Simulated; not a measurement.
# AlFe3 (Fm-3m): from the first guess to the electronic structure

Program: an electronic-structure code. Level of theory: DFT PBE, scalar-relativistic, plane waves, PAW. These are calculated values, not measurements.

These runs use a low cutoff (300 eV) and a coarse mesh on purpose, to show what cheap settings give: their numbers aren't properties of the material.

**1. Starting point**

It takes space group Fm-3m (No. 225, cubic). The conventional cell has a = 5.774 Å, b = 5.774 Å, c = 5.774 Å, α = 90.00°, β = 90.00°, γ = 90.00°. Al (site symmetry m-3m) is surrounded by 8 Fe at 2.50 Å. Fe (site symmetry m-3m) has 8 Fe at 2.50 Å as nearest neighbours. Fe (site symmetry -43m) has 4 Al at 2.50 Å and 4 Fe at 2.50 Å as nearest neighbours.

As a file:

```cif
data_structure
_symmetry_space_group_name_H-M 'Fm-3m'
_symmetry_Int_Tables_number 225
_cell_length_a 5.7743
_cell_length_b 5.7743
_cell_length_c 5.7743
_cell_angle_alpha 90.000
_cell_angle_beta 90.000
_cell_angle_gamma 90.000
_cell_volume 192.53
loop_
_atom_site_label
_atom_site_type_symbol
_atom_site_symmetry_multiplicity
_atom_site_Wyckoff_symbol
_atom_site_fract_x
_atom_site_fract_y
_atom_site_fract_z
_atom_site_occupancy
Al1 Al 4 a 0.00000 0.00000 0.00000 1
Fe1 Fe 4 b 0.50000 0.00000 0.00000 1
Fe2 Fe 8 c 0.25000 0.75000 0.75000 1
```

Starting moments: Fe 2.50 μB.

**2. At the starting volume**

File input.yaml:

```yaml
crystal:
  lattice:
    - [0.0, 2.8871421494, 2.8871421494]
    - [2.8871421494, 0.0, 2.8871421494]
    - [2.8871421494, 2.8871421494, 0.0]
  atoms:
    - { symbol: Al, position: [0.0, 0.0, 0.0] }
    - { symbol: Fe, position: [0.5, 0.5, 0.5], spin: 2.5 }
    - { symbol: Fe, position: [0.25, 0.25, 0.25], spin: 2.5 }
    - { symbol: Fe, position: [0.75, 0.75, 0.75], spin: 2.5 }
basis:
  ecutwfc: 300
  ecutrho_ratio: 4
kpoints:
  mp_grid: { grid: [6, 6, 6] }
hamiltonian:
  xc: pbe
scf:
  occupations: { method: gaussian, width: 0.05 }
output:
  forces: true
  stress: true
  eigenvalues: true
  populations: true
magnetization:
  spin_polarized: true
```

Run with:

```sh
> dft run input.yaml --threads 1 --pin off --max-ram 2560MiB --backend cpu --events-out ev --progress --plain --runs-dir out
```

Q: Estimate wall time and peak memory on 1 thread of AMD EPYC (Zen 3), shared host.

About 9.1 s, with a peak of 0.37 GiB.
